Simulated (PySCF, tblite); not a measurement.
# CO2: changes of charge, part 4 of 4

tblite 0.8.0 and PySCF 2.14.0. Atoms count from 0. Earlier steps stand in the parts before.

## 37. Single point (CO₂+ (doublet)): HF/jun-cc-pV(T+d)Z

Geometry: PBE0-D3(BJ)/ma-def2-SVP, that of another charge or spin state.

Job settings and geometry (Å):

```
{"job": {"kind": "sp", "xc": "HF", "basis": "jun-cc-pV(T+d)Z", "grid": 2}, "charge": 1, "multiplicity": 2}
O     -1.149851     0.163711    -0.012205
C      0.007494     0.102011    -0.008349
O      1.164849     0.040311    -0.004493
```

Output:

```text
final grid: 33624 points
cycle   1  E = -187.2273056030  dE = -6.315e-02  |g| = 1.707e-01  |ddm| = 2.230e-01
cycle   2  E = -187.2420917643  dE = -1.479e-02  |g| = 1.048e-01  |ddm| = 1.095e-01
cycle   3  E = -187.2476884497  dE = -5.597e-03  |g| = 4.627e-02  |ddm| = 4.551e-02
cycle   4  E = -187.2520344386  dE = -4.346e-03  |g| = 2.116e-02  |ddm| = 6.208e-02
cycle   5  E = -187.2529594234  dE = -9.250e-04  |g| = 6.648e-03  |ddm| = 3.800e-02
cycle   6  E = -187.2530355604  dE = -7.614e-05  |g| = 2.526e-03  |ddm| = 9.572e-03
cycle   7  E = -187.2530488439  dE = -1.328e-05  |g| = 8.908e-04  |ddm| = 4.929e-03
cycle   8  E = -187.2530501987  dE = -1.355e-06  |g| = 2.961e-04  |ddm| = 1.244e-03
cycle   9  E = -187.2530503509  dE = -1.522e-07  |g| = 7.954e-05  |ddm| = 4.398e-04
cycle  10  E = -187.2530503599  dE = -8.971e-09  |g| = 2.089e-05  |ddm| = 1.134e-04
converged SCF energy = -187.2530503599
```

Run time: 0.38 s. Hardware: 1 thread of Arm Neoverse V2, shared host.

## 38. Single point (CO₂): HF/jun-cc-pV(T+d)Z

Geometry: PBE0-D3(BJ)/ma-def2-SVP, that of another charge or spin state.

Job settings and geometry (Å):

```
{"job": {"kind": "sp", "xc": "HF", "basis": "jun-cc-pV(T+d)Z", "grid": 2}, "charge": 0, "multiplicity": 1}
O     -1.152982     0.163015    -0.024646
C      0.015151     0.100313    -0.016765
O      1.183263     0.037618    -0.008886
```

Output:

```text
final grid: 33624 points
cycle   1  E = -187.5866919524  dE =  6.144e-01  |g| = 7.844e-01  |ddm| = 1.324e+00
cycle   2  E = -187.6531161111  dE = -6.642e-02  |g| = 5.697e-01  |ddm| = 5.638e-01
cycle   3  E = -187.7059674525  dE = -5.285e-02  |g| = 4.632e-02  |ddm| = 2.330e-01
cycle   4  E = -187.7064512666  dE = -4.838e-04  |g| = 1.195e-02  |ddm| = 2.640e-02
cycle   5  E = -187.7065094334  dE = -5.817e-05  |g| = 2.549e-03  |ddm| = 1.039e-02
cycle   6  E = -187.7065130389  dE = -3.606e-06  |g| = 6.028e-04  |ddm| = 2.990e-03
cycle   7  E = -187.7065131770  dE = -1.381e-07  |g| = 1.279e-04  |ddm| = 6.702e-04
cycle   8  E = -187.7065131819  dE = -4.819e-09  |g| = 1.615e-05  |ddm| = 1.155e-04
converged SCF energy = -187.7065131819
```

It took 0.26 s on 1 thread of Arm Neoverse V2, shared host.

## 39. Single point (CO2+ (doublet), O=C=[O+]): HF/jun-cc-pV(T+d)Z

Geometry: PBE0-D3(BJ)/ma-def2-SVP.

Job settings and geometry (Å):

```
{"job": {"kind": "sp", "xc": "HF", "basis": "jun-cc-pV(T+d)Z", "grid": 2}, "charge": 1, "multiplicity": 2}
O     -1.152982     0.163015    -0.024646
C      0.015151     0.100313    -0.016765
O      1.183263     0.037618    -0.008886
```

Output:

```text
final grid: 33624 points
cycle   1  E = -187.2253504219  dE = -6.331e-02  |g| = 1.727e-01  |ddm| = 2.234e-01
cycle   2  E = -187.2406239456  dE = -1.527e-02  |g| = 1.084e-01  |ddm| = 1.122e-01
cycle   3  E = -187.2465939960  dE = -5.970e-03  |g| = 4.760e-02  |ddm| = 4.703e-02
cycle   4  E = -187.2513222485  dE = -4.728e-03  |g| = 2.209e-02  |ddm| = 6.481e-02
cycle   5  E = -187.2523618713  dE = -1.040e-03  |g| = 7.008e-03  |ddm| = 4.067e-02
cycle   6  E = -187.2524476056  dE = -8.573e-05  |g| = 2.752e-03  |ddm| = 1.012e-02
cycle   7  E = -187.2524637080  dE = -1.610e-05  |g| = 1.003e-03  |ddm| = 5.538e-03
cycle   8  E = -187.2524654659  dE = -1.758e-06  |g| = 3.333e-04  |ddm| = 1.433e-03
cycle   9  E = -187.2524656620  dE = -1.961e-07  |g| = 9.594e-05  |ddm| = 4.992e-04
cycle  10  E = -187.2524656746  dE = -1.262e-08  |g| = 3.544e-05  |ddm| = 1.342e-04
cycle  11  E = -187.2524656753  dE = -6.891e-10  |g| = 1.169e-05  |ddm| = 2.436e-05
converged SCF energy = -187.2524656753
```

Run time: 0.4 s. Hardware: 1 thread of Arm Neoverse V2, shared host.

## 40. Single point (CO₂− (doublet)): HF/jun-cc-pV(T+d)Z

Geometry: PBE0-D3(BJ)/ma-def2-SVP, that of another charge or spin state.

Job settings and geometry (Å):

```
{"job": {"kind": "sp", "xc": "HF", "basis": "jun-cc-pV(T+d)Z", "grid": 2}, "charge": -1, "multiplicity": 2}
O     -1.149851     0.163711    -0.012205
C      0.007494     0.102011    -0.008349
O      1.164849     0.040311    -0.004493
```

Output:

```text
final grid: 33624 points
cycle   1  E = -187.6623658248  dE = -6.217e-04  |g| = 1.116e-02  |ddm| = 2.546e-02
cycle   2  E = -187.6624353389  dE = -6.951e-05  |g| = 5.357e-03  |ddm| = 6.198e-01
cycle   3  E = -187.6624509357  dE = -1.560e-05  |g| = 1.819e-03  |ddm| = 2.462e-01
cycle   4  E = -187.6624563001  dE = -5.364e-06  |g| = 1.011e-03  |ddm| = 2.763e-01
cycle   5  E = -187.6624587943  dE = -2.494e-06  |g| = 4.391e-04  |ddm| = 2.784e-01
cycle   6  E = -187.6624593304  dE = -5.360e-07  |g| = 1.739e-04  |ddm| = 1.399e-01
cycle   7  E = -187.6624594137  dE = -8.331e-08  |g| = 3.948e-05  |ddm| = 2.714e-02
cycle   8  E = -187.6624594186  dE = -4.928e-09  |g| = 8.269e-06  |ddm| = 1.147e-02
converged SCF energy = -187.6624594186
```

Run time: 0.36 s. Hardware: 1 thread of Arm Neoverse V2, shared host.

## 41. Single point (CO2): HF/jun-cc-pV(T+d)Z

Geometry: PBE0-D3(BJ)/ma-def2-SVP, that of another charge or spin state.

Job settings and geometry (Å):

```
{"job": {"kind": "sp", "xc": "HF", "basis": "jun-cc-pV(T+d)Z", "grid": 2}, "charge": 0, "multiplicity": 1}
O     -0.913263     0.503540    -0.570325
C      0.218930     0.207922    -0.201353
O      0.739787    -0.410504     0.721525
```

Output:

```text
final grid: 33624 points
cycle   1  E = -187.4594281456  dE =  4.426e-01  |g| = 8.771e-01  |ddm| = 1.344e+00
cycle   2  E = -187.5188079364  dE = -5.938e-02  |g| = 7.852e-01  |ddm| = 6.937e-01
cycle   3  E = -187.6244720223  dE = -1.057e-01  |g| = 5.079e-02  |ddm| = 3.129e-01
cycle   4  E = -187.6252221528  dE = -7.501e-04  |g| = 1.652e-02  |ddm| = 3.680e-02
cycle   5  E = -187.6253594706  dE = -1.373e-04  |g| = 4.675e-03  |ddm| = 1.695e-02
cycle   6  E = -187.6253780318  dE = -1.856e-05  |g| = 1.644e-03  |ddm| = 6.636e-03
cycle   7  E = -187.6253803061  dE = -2.274e-06  |g| = 4.921e-04  |ddm| = 2.195e-03
cycle   8  E = -187.6253805336  dE = -2.275e-07  |g| = 1.066e-04  |ddm| = 7.511e-04
cycle   9  E = -187.6253805425  dE = -8.837e-09  |g| = 4.490e-05  |ddm| = 1.458e-04
converged SCF energy = -187.6253805425
```

Wall time 0.26 s (1 thread of Arm Neoverse V2, shared host).

## 42. Single point (CO2− (doublet), O=[C][O-]): HF/jun-cc-pV(T+d)Z

Geometry: PBE0-D3(BJ)/ma-def2-SVP.

Job settings and geometry (Å):

```
{"job": {"kind": "sp", "xc": "HF", "basis": "jun-cc-pV(T+d)Z", "grid": 2}, "charge": -1, "multiplicity": 2}
O     -0.913263     0.503540    -0.570325
C      0.218930     0.207922    -0.201353
O      0.739787    -0.410504     0.721525
```

Output:

```text
final grid: 33624 points
cycle   1  E = -187.6503255931  dE = -2.272e-02  |g| = 8.397e-02  |ddm| = 1.736e-01
cycle   2  E = -187.6574845029  dE = -7.159e-03  |g| = 5.447e-02  |ddm| = 2.126e+00
cycle   3  E = -187.6601190436  dE = -2.635e-03  |g| = 2.875e-02  |ddm| = 5.302e-01
cycle   4  E = -187.6634136065  dE = -3.295e-03  |g| = 1.736e-02  |ddm| = 1.113e+00
cycle   5  E = -187.6644399653  dE = -1.026e-03  |g| = 6.753e-03  |ddm| = 5.112e-01
cycle   6  E = -187.6645346559  dE = -9.469e-05  |g| = 5.253e-03  |ddm| = 2.418e-02
cycle   7  E = -187.6645842972  dE = -4.964e-05  |g| = 1.017e-03  |ddm| = 9.174e-02
cycle   8  E = -187.6645864022  dE = -2.105e-06  |g| = 5.308e-04  |ddm| = 6.193e-03
cycle   9  E = -187.6645869520  dE = -5.499e-07  |g| = 2.373e-04  |ddm| = 2.457e-03
cycle  10  E = -187.6645870979  dE = -1.459e-07  |g| = 1.300e-04  |ddm| = 1.493e-03
cycle  11  E = -187.6645871235  dE = -2.560e-08  |g| = 5.647e-05  |ddm| = 1.286e-03
cycle  12  E = -187.6645871280  dE = -4.508e-09  |g| = 2.425e-05  |ddm| = 1.215e-04
converged SCF energy = -187.6645871280
```

Wall time 0.43 s (1 thread of Arm Neoverse V2, shared host).

## 43. Changes of charge: HF/jun-cc-pV(T+d)Z

This step combines the energies above: geometries from PBE0-D3(BJ)/ma-def2-SVP, zero-point and thermal terms from PBE0-D3(BJ)/ma-def2-SVP.

Job settings and geometry (Å):

```
{"job": {"kind": "rx", "dirs": [1, -1], "geom": {"xc": "PBE0", "basis": "ma-def2-SVP", "d3": "d3bj", "grid": 1}, "hess": 1, "level": {"xc": "HF", "basis": "jun-cc-pV(T+d)Z"}}, "charge": 0, "multiplicity": 1}
O     -1.149851     0.163711    -0.012205
C      0.007494     0.102011    -0.008349
O      1.164849     0.040311    -0.004493
```

Output (the driver's rows laid out field by field):

```text
ionisation and electron attachment, HF/jun-cc-pV(T+d)Z // PBE0-D3(BJ)/ma-def2-SVP

row 1
  change                  oxidation
  charge                  1
  multiplicity            2
  vertical_ev             12.4134
  vertical_s2             0.954
  formula                 CO2
  smiles                  O=C=[O+]
  kept                    yes
  pieces                  1
  point_group             Dinfh
  adiabatic_electronic_ev 12.4293
  adiabatic_ev            12.3442
  free_energy_ev          12.3058
  s2                      0.967
  bonds_moved             0 1 1.159 1.17; 1 2 1.159 1.17
  spin_on                 0 O 0.81; 2 O 0.81; 1 C -0.62
  charge_moved            2 O 0.492; 0 O 0.492
  vertical_back_ev        12.3553
  relaxation_parent_ev    0.0741
  relaxation_ion_ev       -0.0159
  reorganisation_ev       0.0582

row 2
  change                  reduction
  charge                  -1
  multiplicity            2
  vertical_ev             -1.2728
  vertical_s2             0.751
  formula                 CO2
  smiles                  O=[C][O-]
  kept                    yes
  pieces                  1
  point_group             C2v
  adiabatic_electronic_ev -1.2149
  adiabatic_ev            -1.1258
  free_energy_ev          -1.0553
  s2                      0.762
  bonds_moved             1 2 1.159 1.227; 0 1 1.159 1.227
  spin_on                 1 C 0.688; 2 O 0.156; 0 O 0.156
  charge_moved            1 C -0.46; 2 O -0.27; 0 O -0.27
  vertical_back_ev        1.0669
  relaxation_parent_ev    2.2818
  relaxation_ion_ev       0.0579
  reorganisation_ev       2.3397
```

Wall time 2.6 s (1 thread of Arm Neoverse V2, shared host).

Energy taken up on oxidation, or given off on reduction (eV; adiabatic with zero-point energy):

```csv
change,product,vertical,adiabatic,free energy,reorganisation,⟨S²⟩
oxidation (multiplicity 2),O=C=[O+],12.41,12.34,12.31,0.06,0.97
reduction (multiplicity 2),O=[C][O-],-1.27,-1.13,-1.06,2.34,0.76
```

On oxidation to multiplicity 2 charge changes most on O2 (+0.49 e), O0 (+0.49 e); the spin sits on O0 (0.81), O2 (0.81), C1 (-0.62); the bond O0–C1 goes from 1.159 to 1.170 Å.

On reduction to multiplicity 2 charge changes most on C1 (-0.46 e), O2 (-0.27 e), O0 (-0.27 e); the spin sits on C1 (0.69), O2 (0.16), O0 (0.16); the bond C1–O2 goes from 1.159 to 1.227 Å.

## 44. Results

This closing draws on all 4 parts.

```
                                     quantity                                                                          value
    strongest single infrared mode (GFN2-xTB)                                                         2595 cm⁻¹, 1047 km/mol
                 zero-point energy (GFN2-xTB)                                                                   7.5 kcal/mol
                                  point group                                                                          Dinfh
         rotational constants (main isotopes)                                                               11.76, 11.76 GHz
ionisation energy (wB97X-D3(BJ)/ma-def2-TZVP)                                          vertical 13.90 eV, adiabatic 13.80 eV
electron affinity (wB97X-D3(BJ)/ma-def2-TZVP)  vertical -0.79 eV, adiabatic -0.42 eV (unbound: the value hangs on the basis)
  ionisation energy (CCSD(T)/jun-cc-pV(T+d)Z)                                          vertical 13.76 eV, adiabatic 13.64 eV
  electron affinity (CCSD(T)/jun-cc-pV(T+d)Z)  vertical -0.94 eV, adiabatic -0.58 eV (unbound: the value hangs on the basis)
      ionisation energy (MP2/jun-cc-pV(T+d)Z)                                          vertical 14.68 eV, adiabatic 14.60 eV
      electron affinity (MP2/jun-cc-pV(T+d)Z)  vertical -0.97 eV, adiabatic -0.77 eV (unbound: the value hangs on the basis)
       ionisation energy (HF/jun-cc-pV(T+d)Z)                                          vertical 12.41 eV, adiabatic 12.34 eV
       electron affinity (HF/jun-cc-pV(T+d)Z)  vertical -1.27 eV, adiabatic -1.13 eV (unbound: the value hangs on the basis)
```

**Reading.** No mode is imaginary among the 4: a minimum at this level. The strongest single mode, at 2595 cm⁻¹, moves mainly C1. GFN2-xTB is a fitted tight-binding method: band positions and strengths are rough. Its intensities can rank the bands wrongly. The optimisation took 2 steps and gained 0.029 eV; among the close pairs (by a distance rule), C1–O2 changed most, from 1.144 to 1.159 Å (PBE0/ma-def2-SVP). At wB97X-D3(BJ)/ma-def2-TZVP, relaxation with the zero-point term after oxidation moves the energy taken up from 13.90 eV (vertical) to 13.80 eV (adiabatic, with zero-point energy). At wB97X-D3(BJ)/ma-def2-TZVP, relaxation with the zero-point term after reduction moves the energy given off from -0.79 eV (vertical) to -0.42 eV (adiabatic, with zero-point energy). In steps 21, 23, 29, 31, 37, 39 the state is spin-contaminated.

Measured vertical value: 13.8 eV (a printed reference work, monograph); the calculated vertical value at wB97X-D3(BJ)/ma-def2-TZVP, 13.90 eV, differs by +0.10 eV.
